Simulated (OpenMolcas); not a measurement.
# S2O (SMILES O=S=S): levels of theory compared

We compute a comparison of 6 runs (HF/3-21G, B3LYP/6-31G*, B2PLYP/def2-TZVP, PBE0/def2-TZVP, SVWN5/def2-TZVP, TPSS/def2-TZVP) of S2O. 

The calculation is run with OpenMolcas 26.06.

1 further run of the same task is left out (set aside as unsound or not needed).

**Experimental background.**

The species is the bent gas-phase molecule with the atom order S–S–O; all the values are compiled ones from reference works. Its geometry comes from infrared and microwave spectroscopy and is given under several definitions of structure, which treat zero-point vibration differently and so need not coincide. The S–O distance is 1.45621 ± 0.00013 Å as the equilibrium value r_e, 1.4554 ± 0.0003 Å in the mass-dependent structure r_m^ρ, 1.4586 ± 0.0019 Å in the substitution structure r_s and 1.457 ± 0.015 Å in the effective structure r_0 [4]. These span about 0.003 Å, and the gap of 0.0008 Å between r_e and r_m^ρ exceeds their combined uncertainties. For comparison with a computed energy minimum, r_e is the appropriate S–O distance, since the other three are not defined at the minimum. The S–S distance is 1.8840 ± 0.0002 Å (r_m^ρ), 1.8852 ± 0.0022 Å (r_s) and 1.887 ± 0.012 Å (r_0) [4], three values that agree within their uncertainties. Of these, r_m^ρ is designed to approximate the equilibrium distance most closely, but the S–O results show that it can depart from r_e by more than its quoted error. The S–S–O angle depends little on the definition: it is 117.876 ± 0.004° at equilibrium, 117.89 ± 0.01° for r_m^ρ, 117.91 ± 0.17° for r_s and 118.01 ± 0.43° for r_0 [4], while another compilation gives an r_0 angle of 118° [3].

The rotational constants from rotational spectroscopy, in the A-reduction, are A = 41915.44 MHz, B = 5059.1 MHz and C = 4507.16 MHz [6]. A second compilation lists A₀ = 1.398 cm⁻¹, B₀ = 0.169 cm⁻¹ and C₀ = 0.150 cm⁻¹ for the ground vibrational level [3], and the two sets agree after conversion of units, to the digits given. With B and C close together and A much larger, the molecule is a near-prolate asymmetric top. The total electric dipole moment is 1.47 D [5]. The first ionisation energy of the SSO isomer is 10.584 ± 0.005 eV [2]. The enthalpy of formation of the ideal gas from the elements at 0 K is −12.75 ± 0.25 kcal/mol [1]. This enthalpy includes the molecule's zero-point energy, roughly 3 kcal/mol, which has to be added to a static electronic energy, with the corresponding terms for the elements, before the two are compared.

Sources

[1] a printed reference work, on enthalpies of formation of small gas molecules
[2] a printed reference work, on ionisation energies of gas-phase atoms and small molecules
[3] a printed reference work, on rotational constants and geometry of small molecules
[4] a printed reference work, on Structures of small inorganic molecules from spectroscopy
[5] a printed reference work, on electric dipole moments of small molecules
[6] a printed reference work, on rotational and centrifugal distortion constants of asymmetric rotors

This is context; the session makes no direct comparison.

## 1. Starting point

The species is S2O (3 atoms), meant as a singlet with charge 0. SMILES: `O=S=S`. Geometry: relaxed at PBE0-D4/def2-TZVP.

Bond lengths: O1–S2 1.453 Å, S2–S3 1.880 Å. Angles: O1–S2–S3 117.8°.

## 2. Energy and gradient at HF/3-21G (run 1)

Input file mol.input:

```
>>> EXPORT MOLCAS_PRINT=2

&GATEWAY
 BasLib
 $CurrDir
 Coord
 3
 angstrom
 O        0.451630       1.204020       0.493170
 S        0.529120      -0.205510       0.148940
 S       -0.980740      -0.998510      -0.642110
 Basis
 3-21G
 Group
 NoSym

&SEWARD

&SCF
 Thresholds
 1e-10 1e-07 1e-07 1e-05
 PrOrbitals
 1 2

&ALASKA
```

The basis set 3-21G is read from a file made from the Basis Set Exchange's data (not shown).

On the command line:

```sh
$ export MOLCAS_MEM=1860
$ pymolcas mol.input > mol.log
```

The log of the run:

```text
--- Start Module: gateway ---
[...]
--- Stop Module: gateway /rc=_RC_ALL_IS_WELL_ ---
[...]
      Basis functions           35
[...]
--- Start Module: scf ---
[...]
       Convergence after  16 Iterations
[...]
::    Total SCF energy                               -865.3848941638
[...]
      Total spin, S                                     0.0000000000
[...]
      Total electronic charge=   40.000000
      Total            charge=   -0.000000
[...]
      Dipole Moment (debye):
      Origin of the operator (angstrom)=   -0.0903   -0.2406   -0.0986
                   X=  1.6177E+00               Y= -1.2244E+00               Z=  2.9718E-01           Total=  2.0504E+00
      Quadrupole Moment (debye*angstrom):
[...]
--- Stop Module: scf /rc=_RC_ALL_IS_WELL_ ---
--- Start Module: alaska ---
[...]
 *              Molecular gradients               *
 **************************************************
  Irreducible representation: a
 ------------------------------------------------------------------------------------------
                              X                       Y                       Z
 ------------------------------------------------------------------------------------------
  O1                1.26839112536097E-02   -1.31016990705636E-01   -2.98886711399966E-02
  S2               -9.12671845553561E-02    9.48608589623348E-02   -9.92508037856332E-03
  S3                7.85832733017671E-02    3.61561317433328E-02    3.98137515185581E-02
 ------------------------------------------------------------------------------------------
--- Stop Module: alaska /rc=_RC_ALL_IS_WELL_ ---
[...]
```

Run time: 2.2 s. Hardware: 1 thread of Arm Neoverse V1, shared host; peak memory 0.37 GiB.

## 3. Energy and gradient at B3LYP/6-31G(d) (spherical functions) (run 2)

Input file geom.xyz:

```xyz
3

O      0.451630     1.204020     0.493170
S      0.529120    -0.205510     0.148940
S     -0.980740    -0.998510    -0.642110
```

Input file job.inp:

```
* OS2 Kohn-Sham DFT

&GATEWAY
 BasLib=$CurrDir
 Coord=geom.xyz
 Basis=6-31Gs
 Group=NoSym

&SEWARD
 GridInput
 Grid=UltraFine
 End of Grid

&SCF
 KSDFT=B3LYP
 Thresholds=1e-10 1e-07 1e-07 1e-05
 PrOrbitals=1 2

&ALASKA
```

The basis set 6-31G* is read from a file made from the Basis Set Exchange's data (not shown).

On the command line:

```sh
$ export MOLCAS_MEM=1860
$ pymolcas job.inp > job.log
```

The log of the run:

```text
--- Start Module: gateway ---
[...]
--- Stop Module: gateway /rc=_RC_ALL_IS_WELL_ ---
[...]
      Basis functions           50
[...]
--- Start Module: scf ---
[...]
       Convergence after  20 Iterations
[...]
::    Total KS-DFT energy                            -871.5459287930
[...]
      Total spin, S                                     0.0000000000
[...]
      Total electronic charge=   40.000000
      Total            charge=   -0.000000
[...]
      Dipole Moment (debye):
      Origin of the operator (angstrom)=   -0.0903   -0.2406   -0.0986
                   X=  8.0485E-01               Y= -1.2274E+00               Z= -1.6180E-02           Total=  1.4678E+00
      Quadrupole Moment (debye*angstrom):
[...]
--- Stop Module: scf /rc=_RC_ALL_IS_WELL_ ---
[...]
--- Start Module: alaska ---
[...]
 *              Molecular gradients               *
 **************************************************
  Irreducible representation: a
 ------------------------------------------------------------------------------------------
                              X                       Y                       Z
 ------------------------------------------------------------------------------------------
  O1                1.13765139659505E-03   -3.87068115470051E-02   -9.83364632583417E-03
  S2               -2.15170566593166E-02    2.70787614657806E-02   -1.08890937343276E-03
  S3                2.03794052627231E-02    1.16280500812493E-02    1.09225556992865E-02
 ------------------------------------------------------------------------------------------
--- Stop Module: alaska /rc=_RC_ALL_IS_WELL_ ---
[...]
```

Wall time 11 s (1 thread of Arm Neoverse V1, shared host); peak memory 0.38 GiB.

Runs 3 to 5 aren't shown in full; the table further down has their settings and results.

## 4. Energy and forces at TPSS/def2-TZVP (run 6)

Input file job.input:

```
&GATEWAY
  BasLib = $CurrDir
  BasisSet
  O.def2-TZVP....
  O1 0.451630 1.204020 0.493170 angstrom
  End of Basis
  BasisSet
  S.def2-TZVP....
  S2 0.529120 -0.205510 0.148940 angstrom
  S3 -0.980740 -0.998510 -0.642110 angstrom
  End of Basis

&SEWARD
  GridInput
  Grid=UltraFine
  End of Grid

&SCF
  KSDFT = 2
  1.0 MGGA_X_TPSS
  1.0 MGGA_C_TPSS
  Thresholds = 1e-10 1e-07 1e-07 1e-05
  PrOrbitals = 1 2

&ALASKA
```

The basis set def2-TZVP is read from a file made from the Basis Set Exchange's data (not shown).

On the command line:

```sh
$ export MOLCAS_MEM=1860
$ pymolcas job.input > job.log
```

The log of the run:

```text
--- Start Module: gateway ---
[...]
--- Stop Module: gateway /rc=_RC_ALL_IS_WELL_ ---
[...]
      Basis functions          105
[...]
--- Start Module: scf ---
[...]
       Convergence after  19 Iterations
[...]
::    Total KS-DFT energy                            -871.7080467167
[...]
      Total spin, S                                     0.0000000000
[...]
      Total electronic charge=   40.000000
      Total            charge=   -0.000000
[...]
      Dipole Moment (debye):
      Origin of the operator (angstrom)=   -0.0903   -0.2406   -0.0986
                   X=  3.9065E-01               Y= -1.2604E+00               Z= -1.8423E-01           Total=  1.3324E+00
      Quadrupole Moment (debye*angstrom):
[...]
--- Stop Module: scf /rc=_RC_ALL_IS_WELL_ ---
[...]
--- Start Module: alaska ---
[...]
 *              Molecular gradients               *
 **************************************************
  Irreducible representation: a
 ------------------------------------------------------------------------------------------
                              X                       Y                       Z
 ------------------------------------------------------------------------------------------
  O1                4.49794788738966E-04   -2.61993430402256E-02   -6.77921611222487E-03
  S2               -1.24824029521058E-02    1.89548397441452E-02    2.29654990608452E-04
  S3                1.20326081633380E-02    7.24450329604664E-03    6.54956112163063E-03
 ------------------------------------------------------------------------------------------
--- Stop Module: alaska /rc=_RC_ALL_IS_WELL_ ---
[...]
```

It took 41 s on 1 thread of Arm Neoverse V1, shared host; peak memory 0.6 GiB.

## 5. All runs side by side

| run | level | integration grid | task | energy (Eh) | dipole moment (D) | HOMO energy (eV) | LUMO energy (eV) | wall time |
| --- | --- | --- | --- | --- | --- | --- | --- | --- |
| 1 | HF/3-21G | – | gradient | -865.384894 | 2.05 | -10.95 | -1.17 | 2.2 s |
| 2 | B3LYP/6-31G* (spherical functions) | UltraFine | gradient | -871.545929 | 1.47 | -7.75 | -4.05 | 11 s |
| 3 | B2PLYP/def2-TZVP | UltraFine | energy | -871.350846 | 1.70 | -9.18 | -2.70 | 28 s |
| 4 | PBE0/def2-TZVP | UltraFine | gradient | -871.289528 | 1.49 | -8.12 | -3.92 | 32 s |
| 5 | SVWN5/def2-TZVP | UltraFine | gradient | -868.415069 | 1.41 | -7.02 | -4.84 | 28 s |
| 6 | TPSS/def2-TZVP | UltraFine | gradient | -871.708047 | 1.33 | -6.95 | -4.64 | 41 s |

## 6. Summary of results

| quantity | value |
| --- | --- |
| run 6: total energy | -871.70805 Eh |
| run 6: dipole moment | 1.33 D |
| run 6: HOMO energy | -6.95 eV |
| run 6: LUMO energy | -4.64 eV |
| run 6: HOMO–LUMO gap | 2.31 eV |
| run 6: largest force on an atom | 1.392 eV/Å |

In words: The dipole moment (its size) runs from 1.33 D (TPSS/def2-TZVP) to 2.05 D (HF/3-21G). The two ends differ in method and basis. The HOMO–LUMO gap runs from 2.18 eV (SVWN5/def2-TZVP) to 9.79 eV (HF/3-21G). For B2PLYP the log adds the whole second-order term; the table takes 0.27 of it, as the functional is defined. Totals of different functionals can't be ranked against each other. All runs together took 2.4 min, the longest 41 s.
